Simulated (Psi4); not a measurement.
# CCSD(T)/def2-SV(P) (core potential, sweep point 1) run of SbH3 (stibine)

Aim: the vertical ionisation energy of SbH3 (stibine) at CCSD(T)/def2-SV(P) (core potential, sweep point 1), from 2 runs. 

The results are computed with Psi4 1.11.

**What is known from experiment.**

The values are for the gas and come from reference works. The best established concern the shape of the molecule, a threefold-symmetric pyramid with bond angles close to 90°. Microwave spectroscopy gives an Sb–H bond length of 1.704 Å and an H–Sb–H angle of 91.6° [6]. Other compiled bond lengths are 1.7073 ± 0.0025 Å [5] and, as an effective ground-state (r₀) length, 1.71 Å [4]. Other compiled angles are 91.5° [9] and 91.7° [8]. Among these values the lengths span 0.006 Å and the angles 0.2°. The compiled rotational constant is 2.94 cm⁻¹ [4]. It fits this geometry if it refers to rotation about an axis perpendicular to the threefold axis; the constant about the threefold axis itself would be near 2.8 cm⁻¹.

The four fundamentals are equally well placed. Infrared/Raman spectroscopy of the gas puts the symmetric Sb–H stretch ν₁ at 1891 cm⁻¹ and the degenerate stretch ν₃ at 1894 cm⁻¹, so the two nearly coincide [12]. The same source gives 782 cm⁻¹ for the symmetric deformation ν₂ and 831 cm⁻¹ for the degenerate deformation ν₄ [12]. The compiled values 781.5 and 830.9 cm⁻¹ [10] are the same to within rounding. In SbD₃, ν₄ falls to 593 cm⁻¹ [11], lower by a factor of about 1.4, as expected for a motion carried almost wholly by the light atoms.

The first ionisation energy is 9.54 ± 0.03 eV [7], and the ultraviolet absorption has a maximum at 197 nm [13], or about 6.3 eV. The bond dissociation energy for H₂Sb–H is given as 288.3 kJ/mol [13]; the source heads it as a well depth, but it appears to be a dissociation enthalpy near 298 K. Against a static calculation, anharmonicity places the observed stretching fundamentals some 70 cm⁻¹ below the harmonic wavenumbers, and zero-point energy places the H₂Sb–H dissociation energy at 0 K roughly 20 kJ/mol below the well depth; the enthalpy at 298 K lies roughly 6 kJ/mol above the 0 K value.

The electric dipole moment is small. A compiled value of 0.116 D goes back to work of 1951 [15], and the 0.12 D given elsewhere [14] agrees with it to two figures.

The nuclear quadrupole coupling constants e²Qq are also old, from work of 1955. For SbH₃ they are 458.7 ± 0.8 MHz for ¹²¹Sb and 586.0 ± 0.8 MHz for ¹²³Sb [15]. For SbD₃ they are 465.4 ± 0.8 and 592.8 ± 0.8 MHz [15]. Deuteration thus raises the constant by nearly 7 MHz for either nucleus, well beyond the quoted uncertainties. In both species the ¹²³Sb constant is larger by rather more than a quarter, in keeping with the larger quadrupole moment of that nucleus.

The least settled quantity here is the enthalpy of formation of the gas from the elements. The compiled values of 34.681 kcal/mol at 298.15 K [1] and 145.11 kJ/mol [3] are the same figure in different units. Another compiled value at 298.15 K is 34 kcal/mol [2], lower by about 0.7 kcal/mol, which is more than rounding explains.

Sources

[1] a printed reference work, on standard thermochemical properties of inorganic compounds
[2] a printed reference work, on standard thermodynamic data of elements and inorganic compounds
[3] a printed reference work, on standard thermodynamic data of inorganic and small organic substances
[4] a printed reference work, on rotational constants and geometries of four-atomic molecules
[5] a printed reference work, on bonding and structure of organoarsenic and organoantimony compounds
[6] a printed reference work, on gas-phase molecular structures of inorganic molecules
[7] a printed reference work, on ionisation energies of gas-phase atoms and small molecules
[8] a printed reference work, on bond lengths and angles of gas-phase molecules
[9] a printed reference work, on XH stretching frequencies of simple hydrides
[10] a printed reference work, on vibrational frequencies and rotational constants of small molecules
[11] a printed reference work, on vibrational frequencies of pyramidal XH3 molecules
[12] a printed reference work, on spectroscopy and analysis of organoarsenic and related compounds
[13] a printed reference work, on structure and properties of AH3 type molecules
[14] a printed reference work, on dielectric and dipole properties of inorganic substances
[15] a printed reference work, on properties of arsenic, antimony and bismuth trihydrides

This is context; the session makes no direct comparison.

**1. The structure to begin with**

SbH3 has 4 atoms, charge 0, and is taken as a singlet. As SMILES, `[SbH3]`. The coordinates come from a PBE0-D4/def2-TZVP relaxation.

Bond lengths: Sb1–H2 1.707 Å, Sb1–H3 1.707 Å, Sb1–H4 1.707 Å. Angles: H2–Sb1–H3 91.4°, H2–Sb1–H4 91.4°, H3–Sb1–H4 91.4°.

**2. A single-point energy at CCSD(T)/def2-SV(P) (core potential, sweep point 1)**

The input, input.dat:

```
memory 1600 MB

molecule geom {
  0 1
  Sb     0.86228203    -0.58543715    -0.87777778
  H      1.59473988     0.13643823     2.18055498
  H     -1.96361442    -1.86024640     0.01681856
  H     -0.49321852     2.30905635    -1.31959575
  units bohr
  symmetry c1
}

set {
  basis           def2-SV(P)
  puream          true
  scf_type        pk
  num_frozen_docc 4
}

e_tot, wfn = energy("ccsd(t)", return_wfn=True)
print_variables()
```

On the command line:

```sh
$ psi4 -i input.dat -o output.dat -n 1
```

output.dat:

```text
[...]
    !!!  WARNING: ECP capability is in beta. Please check occupations closely.  !!!
[...]
  Running in c1 symmetry.
[...]
  Nuclear repulsion =   22.034308898789828
[...]
  Multiplicity = 1
[...]
  Nalpha       = 13
  Nbeta        = 13
[...]
    Number of basis functions: 32
[...]
   @RHF iter   1:  -240.94006439100806   -2.31636e+00   5.88820e-03 ADIIS/DIIS
[...]
   @RHF iter  10:  -240.96205381238161   -7.67386e-13   3.55868e-09 DIIS
[...]
    Orbital Energies [Eh]
    ---------------------
    Doubly Occupied:
       1A     -6.523592     2A     -4.593975     3A     -4.593975
       4A     -4.588237     5A     -1.625849     6A     -1.625849
       7A     -1.619295     8A     -1.619295     9A     -1.615055
      10A     -0.752339    11A     -0.462409    12A     -0.462399
      13A     -0.358901
[...]
  @RHF Final Energy:  -240.96205381238161
   => Energetics <=
    Nuclear Repulsion Energy =             22.0343088987898277
    One-Electron Energy =                -465.1103887277143372
    Two-Electron Energy =                 202.1140260165428799
    Total Energy =                       -240.9620538123816118
[...]
 Multipole Moments:
 ------------------------------------------------------------------------------------
     Multipole            Electronic (a.u.)      Nuclear  (a.u.)        Total (a.u.)
 ------------------------------------------------------------------------------------
 L = 1.  Multiply by 2.5417464519 to convert [e a0] to [Debye]
 Dipole X            :          2.8027303           -2.7196881            0.0830422
 Dipole Y            :         -1.9027998            1.8464552           -0.0563445
 Dipole Z            :         -2.8532725            2.7687143           -0.0845583
 Magnitude           :                                                    0.1312281
[...]
      * MP2 total energy                      = -241.070734438579223
[...]
      * CCSD total energy                     = -241.097252773770492
[...]
      * CCSD(T) total energy                  = -241.100611830502459
[...]
```

It took 3.9 s on 1 thread of AMD EPYC 9R45 (Zen 5), shared host; peak memory 0.19 GiB.

**3. The doublet cation, same level**

The input, calc.inp:

```
memory 1600 mb

molecule {
  1 2
  Sb     0.86228203    -0.58543715    -0.87777778
  H      1.59473988     0.13643823     2.18055498
  H     -1.96361442    -1.86024640     0.01681856
  H     -0.49321852     2.30905635    -1.31959575
  units au
  symmetry c1
}

set basis def2-SV(P)
set reference uhf
set puream true
set scf_type pk
set num_frozen_docc 4
set maxiter 150

e_tot, wfn = energy('ccsd(t)', return_wfn=True)
print_variables()
```

On the command line:

```sh
$ psi4 -i calc.inp -o calc.out -n 1
```

calc.out:

```text
[...]
    !!!  WARNING: ECP capability is in beta. Please check occupations closely.  !!!
[...]
  Running in c1 symmetry.
[...]
  Nuclear repulsion =   22.034308898789828
[...]
  Multiplicity = 2
[...]
  Nalpha       = 13
  Nbeta        = 12
[...]
    Number of basis functions: 32
[...]
   @UHF iter   1:  -240.60232222624018   -1.97862e+00   5.25589e-03 DIIS/ADIIS
[...]
   @UHF iter  14:  -240.62981169308728   -1.73372e-11   8.62034e-09 DIIS
[...]
   @S^2 Observed:                7.553432031E-01
[...]
    Orbital Energies [Eh]
    ---------------------
    Alpha Occupied:
       1A     -6.828132     2A     -4.901527     3A     -4.893413
       4A     -4.893413     5A     -1.928268     6A     -1.928268
       7A     -1.926528     8A     -1.920265     9A     -1.920265
      10A     -1.041085    11A     -0.724568    12A     -0.724557
      13A     -0.684290
    Alpha Virtual:
      14A     -0.138593    15A     -0.138586    16A     -0.046971
      17A      0.152017    18A      0.169484    19A      0.169487
      20A      0.200120    21A      0.228686    22A      0.228687
      23A      0.250872    24A      0.351401    25A      0.351402
[...]
  @UHF Final Energy:  -240.62981169308728
   => Energetics <=
    Nuclear Repulsion Energy =             22.0343088987898277
    One-Electron Energy =                -457.5442052200189664
    Two-Electron Energy =                 194.8800846281418444
    Total Energy =                       -240.6298116930872766
  UHF NO Occupations:
  HONO-2 :   11  A 1.9996022
  HONO-1 :   12  A 1.9982532
[...]
 Multipole Moments:
 ------------------------------------------------------------------------------------
     Multipole            Electronic (a.u.)      Nuclear  (a.u.)        Total (a.u.)
 ------------------------------------------------------------------------------------
 L = 1.  Multiply by 2.5417464519 to convert [e a0] to [Debye]
 Dipole X            :          2.8063015           -2.7196881            0.0866134
 Dipole Y            :         -1.9052490            1.8464552           -0.0587938
 Dipole Z            :         -2.8568991            2.7687143           -0.0881848
 Magnitude           :                                                    0.1368764
[...]
      * MP2 total energy                      = -240.721008749387636
[...]
      * CCSD total energy                     = -240.747789725426685
[...]
      * CCSD(T) total energy                     = -240.750855193051024
[...]
```

Run time: 4.5 s. Hardware: 1 thread of AMD EPYC 9R45 (Zen 5), shared host; peak memory 0.19 GiB.

**4. Summary of results**

Level: CCSD(T)/def2-SV(P) (core potential, sweep point 1), 4 core orbitals frozen.

| quantity | value |
| --- | --- |
| singlet SbH3: total energy | -241.10061 Eh |
| singlet SbH3: HOMO energy (Hartree–Fock orbitals) | -9.77 eV |
| singlet SbH3: LUMO energy (Hartree–Fock orbitals) | 2.97 eV |
| singlet SbH3: HOMO–LUMO gap (Hartree–Fock orbitals) | 12.74 eV |
| singlet SbH3: correlation energy (4 core orbitals frozen) | -138.6 mEh |
| singlet SbH3: (T) correction | -3.36 mEh |
| singlet SbH3: T1 diagnostic | 0.012 |
| doublet cation: total energy | -240.75086 Eh |
| doublet cation: HOMO energy (Hartree–Fock orbitals) (highest over α and β) | -18.62 eV |
| doublet cation: LUMO energy (Hartree–Fock orbitals) (lowest over α and β) | -8.37 eV |
| doublet cation: correlation energy (4 core orbitals frozen) | -121.0 mEh |
| doublet cation: (T) correction | -3.07 mEh |
| doublet cation: ⟨S²⟩ of the reference determinant | 0.755 |
| doublet cation: T1 diagnostic | 0.016 |
| vertical ionisation energy (to the doublet cation) | 9.517 eV |

In words: The vertical ionisation energy comes to 9.52 eV (918 kJ/mol). The triples (singlet SbH3) make up 2.4 % of the correlation energy. The triples (doublet cation) make up 2.5 % of the correlation energy.
